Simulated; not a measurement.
# BN (hexagonal boron nitride): relaxing cell and atoms and phonons, part 2 of 2

Aim: for BN (hexagonal boron nitride), 3 runs in a chain (relaxing cell and atoms and phonons).

DFT r2SCAN, scalar-relativistic, plane waves, PAW.

### 3 Phonons

It takes the final geometry of step 2.

File input.yaml:

```yaml
crystal:
  lattice:
    - [2.5008607922, 0.0, 0.0]
    - [-1.2504303961, 2.1658089774, 0.0]
    - [0.0, 0.0, 6.8875085354]
  atoms:
    - { symbol: B, position: [0.3333333333, 0.6666666667, 0.25] }
    - { symbol: "N", position: [0.6666666667, 0.3333333333, 0.25] }
    - { symbol: "N", position: [0.3333333333, 0.6666666667, 0.75] }
    - { symbol: B, position: [0.6666666667, 0.3333333333, 0.75] }
scf:
  occupations: { method: fixed }
output:
  eigenvalues: true
hamiltonian:
  xc: r2scan
kpoints:
  mp_grid: { grid: [12, 12, 4] }
basis:
  ecutwfc: 560
phonons:
  method: dfpt
  dielectric: false
  eigenvectors: true
  rigid_motions: translations
```

On the command line:

```sh
> dft run input.yaml --threads 4 --pin off --max-ram 8192MiB --backend cpu --events-out ev --progress --plain --runs-dir out
```

The program printed:

```text
Warning: RAYON_NUM_THREADS=4 ignored (pool sized by the plan → 4); use --threads N
Engine: dft, x86_64-unknown-linux-gnu
Pseudopotentials: kind: paw
Pseudopotential: B, paw, valence charge 3, recommended cutoff 500 eV (meta_gga), B.paw
Pseudopotential: N, paw, valence charge 5, recommended cutoff 500 eV (meta_gga), N.paw
Functional definition: r2SCAN
  parameter k0 = 0.174
  parameter k1 = 0.065
  parameter a1 = 4.9479
  exchange = r2scan_x(k0 = k0, k1 = k1, a1 = a1)
  correlation = r2scan_c
Crystal: 4 atoms, lattice volume = 37.305 Å³
Basis set: ecut = 560 eV, 1119 PW (Γ), exchange–correlation on 100×100×270 points (125 copies of the dense FFT grid, shifted against one another)
Bands: 12, of which v1, the nominal top of the filled ones, is band 8 counted from 1 (7 counted from 0)
Symmetry: 24 space group operations
k-points: 164 of 576 (irreducible under 2 space group operations, time reversal used)
Non-local potential: B, projectors of the file, l = 0: 2, l = 1: 2, l = 2: 1
Non-local potential: N, projectors of the file, l = 0: 2, l = 1: 2, l = 2: 1
PAW form: soft (Blöchl's): semilocal exchange-correlation on the pseudo side does not see the compensation charge
PAW frozen core: B, regenerated for the run's functional (the file was generated under x = pbe(κ = 0.804, μ = 0.2195149727645171), c = pbe(β = 0.06672455060314922))
PAW frozen core: N, regenerated for the run's functional (the file was generated under x = pbe(κ = 0.804, μ = 0.2195149727645171), c = pbe(β = 0.06672455060314922))
PAW one-centre angular grid: B, 302 points (default); XC on 160 Gauss nodes
PAW one-centre angular grid: N, 302 points (default); XC on 160 Gauss nodes
Initial density: superposition of atomic densities (neutral atoms: chi_scale 0, normalization atom), corrected by the library's trained network
Initial wavefunctions: pseudopotential atomic-orbital guess
Functional: x = r2scan, c = r2scan; τ floored in thin density (d = 2e-4 eV/Å³)
SCF iter   1: F=—  HF=-1088.120573 eV  |F-HF|=—  |Δ(HF+E_count)|=         —  Δρ=8.49e-3  dr2=1.91e-2  dr2_τ=6.91e-1  ethr=1.77e-3  ⟨swp⟩=5.4  Hψ=10807  notcnv=0  defer=309
preconditioner: auto → none  [insulator: Δε(μ)=4.912 eV  Ē_g=16.793 eV  n_scr=4 (ndim 8)  ℏωp=24.3 eV  f_vac=0.037  ε∞_Penn≈3.1]
SCF iter   2: F=—  HF=-1088.251883 eV  |F-HF|=—  |Δ(HF+E_count)|=   1.31e-1  Δρ=5.09e-3  dr2=4.21e-3  dr2_τ=2.76e-4  ethr=1.20e-4  ⟨swp⟩=2.1  Hψ=4944  notcnv=0  defer=326
SCF iter   3: F=—  HF=-1088.251621 eV  |F-HF|=—  |Δ(HF+E_count)|=   2.61e-4  Δρ=8.71e-4  dr2=2.21e-4  dr2_τ=1.10e-4  ethr=2.63e-5  ⟨swp⟩=3.0  Hψ=3615  notcnv=0  defer=328
SCF iter   4: F=—  HF=-1088.251594 eV  |F-HF|=—  |Δ(HF+E_count)|=   2.77e-5  Δρ=2.94e-4  dr2=2.36e-5  dr2_τ=2.01e-6  ethr=1.38e-6  ⟨swp⟩=2.0  Hψ=3347  notcnv=0  defer=328
SCF iter   5: F=—  HF=-1088.251587 eV  |F-HF|=—  |Δ(HF+E_count)|=   6.82e-6  Δρ=1.06e-4  dr2=2.49e-6  dr2_τ=2.69e-7  ethr=1.48e-7  ⟨swp⟩=2.0  Hψ=3200  notcnv=0  defer=129
SCF iter   6: F=—  HF=-1088.251587 eV  |F-HF|=—  |Δ(HF+E_count)|=   6.92e-7  Δρ=4.26e-5  dr2=4.52e-7  dr2_τ=9.72e-9  ethr=1.56e-8  ⟨swp⟩=2.0  Hψ=2982  notcnv=0  defer=29
SCF iter   7: F=—  HF=-1088.251588 eV  |F-HF|=—  |Δ(HF+E_count)|=   1.65e-7  Δρ=5.77e-6  dr2=6.64e-9  dr2_τ=3.77e-10  ethr=2.82e-9  ⟨swp⟩=2.8  Hψ=3533  notcnv=0  defer=21
SCF iter   8: F=—  HF=-1088.251588 eV  |F-HF|=—  |Δ(HF+E_count)|=   1.29e-9  Δρ=1.26e-6  dr2=3.59e-10  dr2_τ=8.51e-12  ethr=4.15e-11  ⟨swp⟩=2.2  Hψ=3306  notcnv=0  defer=21
SCF iter   9: F=-1088.251588 eV  HF=-1088.251588 eV  |F-HF|=4.55e-13  |Δ(HF+E_count)|=  4.21e-11  Δρ=6.17e-8  dr2=7.18e-13  dr2_τ=2.17e-14  ethr=1.00e-12  ⟨swp⟩=7.5  Hψ=11649  notcnv=0
SCF 1 converged in 9 iterations: F = -1088.251588 eV  dr2 = 7.18e-13
DFPT response loops at Γ: preconditioner auto → Resta (q_TF=auto, 2.369 Å⁻¹)  ε∞=3.5 (no band partly filled); β = 1.00, the filter's whole step (`scf.mixing.beta` (0.50) is not read by the response loops at its default; to damp them type it under 1.00, their step now; it binds the ground state too); Broyden in place of MSR1
SCF converged after 9 iterations
Free energy (F): -1088.251588 eV
Harris-Foulkes:  -1088.251588 eV  (|F-HF|=4.55e-13)
Internal energy: -1088.251588 eV  (E = F + TS)
E sigma→0 (E₀):  -1088.251588 eV
Fermi energy:    4.119022 eV
--- Per-component energies (eV) ---
  E_band       = -53.664723
  E_kinetic    = 367.373227
  E_local      = -730.522871  (includes V_loc(G=0)·N_el)
  E_nonlocal   = 114.081789
  E_hartree    = 240.209726
  E_xc         = -182.021061
  E_vxc        = -252.459674  (∫ρ·V_xc dr)
  E_paw        = -419.664516  (= ΣΔE_a)
  E_vpaw       = -47.035532  (= ΣTr[D̂ρ^β])
  E_aug_tail   = 0.000024  (compensation charges beyond the density's cutoff)
  E_vtau       = 14.478868  (kinetic-family band-sum trace: ∫τ·v_τ [+ j·A + Jᵃ·Aᵃ] dr)
  E_ewald      = -477.611892
  E_core_change = -0.096013  (= ΣΔE_core)
  E_smearing   = -0.000000  (= −TS)
  E_closure    = -0.000000  (closes the sum)
  Σ components = -1088.251588   (vs F -1088.251588, Δ=0.00e0)
--- Band table (eV; the first three rows and the last of 164) ---
  k-point 0: bands = ["-14.6625", "-14.4446", "-2.1346", "-0.3135", "2.7724", "2.7724", "2.7990", "2.7990", "9.5017", "14.6945", "16.5374", "16.5374"]
  k-point 1: bands = ["-14.6319", "-14.4778", "-1.9098", "-0.6366", "2.7762", "2.7762", "2.7951", "2.7951", "10.1598", "13.6620", "16.5515", "16.5515"]
  k-point 2: bands = ["-14.5561", "-14.5561", "-1.3199", "-1.3199", "2.7856", "2.7856", "2.7856", "2.7856", "11.7851", "11.7851", "16.5858", "16.5858"]
  k-point 163: bands = ["-11.4879", "-11.4879", "-3.7823", "-3.7823", "-1.9655", "-1.9655", "2.9822", "2.9822", "10.4808", "10.4808", "16.6710", "16.6710"]
--- Phonons (Γ-DFPT): 4 representative perturbations + reference, on 164 of 576 k-points (Σ response iterations 23) ---
  k mesh reduced under 2 symmetry operations, with k and −k counted as one. Each operation leaves every solved perturbation unchanged. A smaller set is not considered because the functional reads the kinetic-energy density
  ASR residual: 1.031e-3 → 0.000e0 eV/Å²; symmetrization residual: 1.067e-6 eV/Å²
  ASR residual per site (eV/Å²): 7.95e-4 1.03e-3 1.03e-3 7.95e-4
  Γ frequencies (cm⁻¹): 0.00 0.00 0.00 40.06 40.06 93.29 774.91 824.36 1369.31 1369.31 1369.39 1369.39
  non-analytic LO–TO correction: not included (Born effective charges unavailable; polar crystals: no LO–TO splitting at Γ)
```

Run time: 17 s. Hardware: 4 threads of Intel Xeon 6975P-C (Granite Rapids), shared host; peak memory 1.2 GiB.

Optical levels at the zone centre, without the three acoustic modes (i: imaginary):

```
cm⁻¹    THz  modes
  40   1.20      2
  93   2.80      1
 775  23.23      1
 824  24.71      1
1369  41.05      2
1369  41.05      2
```

Displacements in the lowest optical mode (40 cm⁻¹), eigenvector over the root of the mass, scaled so that the longest move is 1. It is one member of a degenerate level, so its direction within the level is arbitrary.

```
atom      x      y     z
  B1  -0.05  -1.00  0.00
  N2  -0.05  -1.00  0.00
  N3   0.05   1.00  0.00
  B4   0.05   1.00  0.00
```

Displacements in the highest mode (1369 cm⁻¹), eigenvector over the root of the mass, scaled so that the longest move is 1. It is one member of a degenerate level, so its direction within the level is arbitrary.

```
atom     x      y     z
  B1  0.00   1.00  0.00
  N2  0.00  -0.77  0.00
  N3  0.00   0.77  0.00
  B4  0.00  -1.00  0.00
```

### 4 Cell edges near the measured ones

input.yaml: that of step 3 with these lines changed.

```diff
@@ -2,5 +2,5 @@
   lattice:
-    - [2.5008607922, 0.0, 0.0]
-    - [-1.2504303961, 2.1658089774, 0.0]
-    - [0.0, 0.0, 6.8875085354]
+    - [2.504, 0.0, 0.0]
+    - [-1.252, 2.1685276111, 0.0]
+    - [0.0, 0.0, 6.661]
   atoms:
```

On the command line:

```sh
> dft run input.yaml --threads 4 --pin off --max-ram 8192MiB --backend cpu --events-out ev --progress --plain --runs-dir out
```

The program printed:

```text
Warning: RAYON_NUM_THREADS=4 ignored (pool sized by the plan → 4); use --threads N
[... 10 set-up lines as earlier in the session ...]
Crystal: 4 atoms, lattice volume = 36.169 Å³
Basis set: ecut = 560 eV, 1069 PW (Γ), exchange–correlation on 100×100×270 points (125 copies of the dense FFT grid, shifted against one another)
Bands: 12, of which v1, the nominal top of the filled ones, is band 8 counted from 1 (7 counted from 0)
[... 1 set-up line as earlier in the session ...]
k-points: 164 of 576 (irreducible under 2 space group operations, time reversal used)
[... 10 set-up lines as earlier in the session ...]
SCF iter   1: F=—  HF=-1088.118239 eV  |F-HF|=—  |Δ(HF+E_count)|=         —  Δρ=8.70e-3  dr2=1.97e-2  dr2_τ=6.86e-1  ethr=1.77e-3  ⟨swp⟩=5.5  Hψ=10810  notcnv=0  defer=308
preconditioner: auto → none  [insulator: Δε(μ)=4.862 eV  Ē_g=16.843 eV  n_scr=4 (ndim 8)  ℏωp=24.7 eV  f_vac=0.025  ε∞_Penn≈3.2]
SCF iter   2: F=—  HF=-1088.248491 eV  |F-HF|=—  |Δ(HF+E_count)|=   1.30e-1  Δρ=5.17e-3  dr2=4.18e-3  dr2_τ=2.88e-4  ethr=1.23e-4  ⟨swp⟩=2.1  Hψ=4944  notcnv=0  defer=324
SCF iter   3: F=—  HF=-1088.248214 eV  |F-HF|=—  |Δ(HF+E_count)|=   2.77e-4  Δρ=9.01e-4  dr2=2.16e-4  dr2_τ=1.08e-4  ethr=2.61e-5  ⟨swp⟩=3.0  Hψ=3607  notcnv=0  defer=328
SCF iter   4: F=—  HF=-1088.248194 eV  |F-HF|=—  |Δ(HF+E_count)|=   2.03e-5  Δρ=2.87e-4  dr2=2.13e-5  dr2_τ=1.81e-6  ethr=1.35e-6  ⟨swp⟩=2.0  Hψ=3300  notcnv=0  defer=327
SCF iter   5: F=—  HF=-1088.248188 eV  |F-HF|=—  |Δ(HF+E_count)|=   5.93e-6  Δρ=1.05e-4  dr2=2.38e-6  dr2_τ=2.47e-7  ethr=1.33e-7  ⟨swp⟩=2.0  Hψ=3189  notcnv=0  defer=103
SCF iter   6: F=—  HF=-1088.248189 eV  |F-HF|=—  |Δ(HF+E_count)|=   1.49e-6  Δρ=4.17e-5  dr2=4.23e-7  dr2_τ=8.98e-9  ethr=1.49e-8  ⟨swp⟩=2.0  Hψ=2995  notcnv=0  defer=28
SCF iter   7: F=—  HF=-1088.248190 eV  |F-HF|=—  |Δ(HF+E_count)|=   4.83e-7  Δρ=5.29e-6  dr2=5.29e-9  dr2_τ=3.49e-10  ethr=2.64e-9  ⟨swp⟩=2.8  Hψ=3509  notcnv=0  defer=20
SCF iter   8: F=—  HF=-1088.248190 eV  |F-HF|=—  |Δ(HF+E_count)|=   1.27e-9  Δρ=1.23e-6  dr2=3.22e-10  dr2_τ=7.90e-12  ethr=3.31e-11  ⟨swp⟩=2.2  Hψ=3251  notcnv=0  defer=20
SCF iter   9: F=-1088.248190 eV  HF=-1088.248190 eV  |F-HF|=0.00e0  |Δ(HF+E_count)|=  4.87e-11  Δρ=7.22e-8  dr2=1.10e-12  dr2_τ=2.08e-14  ethr=1.00e-12  ⟨swp⟩=7.4  Hψ=11537  notcnv=0
SCF 1 converged in 9 iterations: F = -1088.248190 eV  dr2 = 1.10e-12
DFPT response loops at Γ: preconditioner auto → Resta (q_TF=auto, 2.382 Å⁻¹)  ε∞=3.5 (no band partly filled); β = 1.00, the filter's whole step (`scf.mixing.beta` (0.50) is not read by the response loops at its default; to damp them type it under 1.00, their step now; it binds the ground state too); Broyden in place of MSR1
SCF converged after 9 iterations
Free energy (F): -1088.248190 eV
Harris-Foulkes:  -1088.248190 eV  (|F-HF|=0.00e0)
Internal energy: -1088.248190 eV  (E = F + TS)
E sigma→0 (E₀):  -1088.248190 eV
Fermi energy:    4.442278 eV
--- Per-component energies (eV) ---
  E_band       = -48.258858
  E_kinetic    = 367.136065
  E_local      = -695.083529  (includes V_loc(G=0)·N_el)
  E_nonlocal   = 114.007937
  E_hartree    = 225.312199
  E_xc         = -182.007806
  E_vxc        = -252.388173  (∫ρ·V_xc dr)
  E_paw        = -419.623711  (= ΣΔE_a)
  E_vpaw       = -46.990150  (= ΣTr[D̂ρ^β])
  E_aug_tail   = 0.000022  (compensation charges beyond the density's cutoff)
  E_vtau       = 14.434582  (kinetic-family band-sum trace: ∫τ·v_τ [+ j·A + Jᵃ·Aᵃ] dr)
  E_ewald      = -497.893353
  E_core_change = -0.096013  (= ΣΔE_core)
  E_smearing   = -0.000000  (= −TS)
  E_closure    = -0.000000  (closes the sum)
  Σ components = -1088.248190   (vs F -1088.248190, Δ=0.00e0)
--- Band table (eV; the first three rows and the last of 164) ---
  k-point 0: bands = ["-14.3438", "-14.0601", "-1.9267", "0.2217", "3.0933", "3.0933", "3.1311", "3.1311", "10.0535", "15.4755", "16.8148", "16.8148"]
  k-point 1: bands = ["-14.3042", "-14.1038", "-1.6647", "-0.1663", "3.0987", "3.0987", "3.1255", "3.1255", "10.7789", "14.4564", "16.8333", "16.8333"]
  k-point 2: bands = ["-14.2061", "-14.2061", "-0.9745", "-0.9745", "3.1121", "3.1121", "3.1121", "3.1121", "12.5241", "12.5241", "16.8786", "16.8786"]
  k-point 163: bands = ["-11.1473", "-11.1473", "-3.4426", "-3.4426", "-1.6299", "-1.6299", "3.3113", "3.3113", "10.7869", "10.7869", "17.1789", "17.1789"]
--- Phonons (Γ-DFPT): 4 representative perturbations + reference, on 164 of 576 k-points (Σ response iterations 23) ---
  k mesh reduced under 2 symmetry operations, with k and −k counted as one. Each operation leaves every solved perturbation unchanged. A smaller set is not considered because the functional reads the kinetic-energy density
  ASR residual: 3.190e-4 → 0.000e0 eV/Å²; symmetrization residual: 1.171e-6 eV/Å²
  ASR residual per site (eV/Å²): 3.02e-4 3.19e-4 3.19e-4 3.02e-4
  Γ frequencies (cm⁻¹): 0.00 0.00 0.00 47.67 47.67 116.93 768.25 824.67 1361.90 1361.90 1362.11 1362.11
  non-analytic LO–TO correction: not included (Born effective charges unavailable; polar crystals: no LO–TO splitting at Γ)
```

Run time: 16 s. Hardware: 4 threads of Intel Xeon 6975P-C (Granite Rapids), shared host; peak memory 1.2 GiB.

The optical modes at Γ, the three translations left out (i: imaginary):

```
cm⁻¹  modes
  48      2
 117      1
 768      1
 825      1
1362      2
1362      2
```

Displacements in the lowest optical mode (48 cm⁻¹), eigenvector over the root of the mass, scaled so that the longest move is 1. It is one member of a degenerate level, so its direction within the level is arbitrary.

```
atom      x      y     z
  B1   0.04   1.00  0.00
  N2   0.04   1.00  0.00
  N3  -0.04  -1.00  0.00
  B4  -0.04  -1.00  0.00
```

Displacements in the highest mode (1362 cm⁻¹), eigenvector over the root of the mass, scaled so that the longest move is 1. It is one member of a degenerate level, so its direction within the level is arbitrary.

```
atom     x      y     z
  B1  0.00   1.00  0.00
  N2  0.00  -0.77  0.00
  N3  0.00   0.77  0.00
  B4  0.00  -1.00  0.00
```

### 5 Summary of results

The summary covers parts 1 to 2.

| step | volume (Å³/atom) | pressure (GPa) | energy (eV) | gap on the mesh (eV) | time |
| --- | --- | --- | --- | --- | --- |
| 2 | 9.33 | 0.0 | -1088.252 | 4.89 | 4.6 s |

```
                                          quantity                                                                       value
                              relaxed cell, step 2  a = 2.501 Å, b = 2.501 Å, c = 6.888 Å, α = 90.00°, β = 90.00°, γ = 120.00°
optical modes at Γ (without the LO field) (step 3)                                                             40 to 1369 cm⁻¹
optical modes at Γ (without the LO field) (step 4)                                                             48 to 1362 cm⁻¹
```

What this shows: All optical modes at Γ (step 3) are real, so no distortion that keeps the cell lowers the energy to second order; that says nothing of other wave vectors. These are transverse frequencies: in a polar insulator the field of longitudinal modes, left out here, lifts some of them. All optical modes at Γ (step 4) are real. Measured lattice constant a of BN: 2.504 Å (a printed reference work, textbook). This calculation gives 2.501 Å (-0.1 %). Measured lattice constant c of BN: 6.6612 Å (a printed reference work, textbook). This calculation gives 6.888 Å (+3.4 %). That is the cell relaxed with r2SCAN, without thermal expansion or zero-point motion. This level has no dispersion term, which layered crystals need along their stacking axis.

The gaps are Kohn-Sham values of a semilocal functional, not quasiparticle or optical gaps. Such gaps usually fall short of the measured ones.
